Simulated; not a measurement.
# ScB2: the cost of one run

Program: an electronic-structure code. Level of theory: DFT PBE, scalar-relativistic, plane waves, PAW. These are calculated values, not measurements.

## (1) The system as given

Symmetry: P6/mmm, No. 191, hexagonal system. Conventional cell: a = 3.150 Å, b = 3.150 Å, c = 3.520 Å, α = 90.00°, β = 90.00°, γ = 120.00°. Sc (site symmetry 6/mmm) has 12 B at 2.53 Å as nearest neighbours. Around B (site symmetry -6m2) lie 3 B at 1.82 Å and 6 Sc at 2.53 Å.

Coordinates:

```
CELL_PARAMETERS angstrom
3.15000 0.00000 0.00000
-1.57500 2.72798 0.00000
0.00000 0.00000 3.52000
ATOMIC_POSITIONS crystal
Sc 0.00000 0.00000 0.00000
B 0.33333 0.66667 0.50000
B 0.66667 0.33333 0.50000
```

The structure comes from the Crystallography Open Database.

(A quick probe on a coarse mesh, which set the mesh and smearing, is not shown.)

## (3) Full relaxation

The input, input.yaml:

```yaml
crystal:
  lattice:
    - [3.15, 0.0, 0.0]
    - [-1.575, 2.7279800219, 0.0]
    - [0.0, 0.0, 3.52]
  atoms:
    - { symbol: Sc, position: [0.0, 0.0, 0.0] }
    - { symbol: B, position: [0.3333333333, 0.6666666667, 0.5] }
    - { symbol: B, position: [0.6666666667, 0.3333333333, 0.5] }
basis:
  ecutwfc: 420
kpoints:
  mp_grid: { grid: [15, 15, 12] }
hamiltonian:
  xc: pbe
scf:
  occupations: { method: gaussian, width: 0.1 }
output:
  forces: true
  stress: true
  eigenvalues: true
relax:
  adjacent_minimum: "off"
  f_tol: 0.005
  max_steps: 80
  cell: { stress_tol: 0.05 }
```

Started as:

```sh
$ dft run input.yaml --threads 1 --pin off --max-ram 2560MiB --backend cpu --events-out ev --progress --plain --runs-dir out
```

What time and memory should one allow on 1 thread of an Arm CPU, shared host?

About 23 s, with a peak of 0.37 GiB.
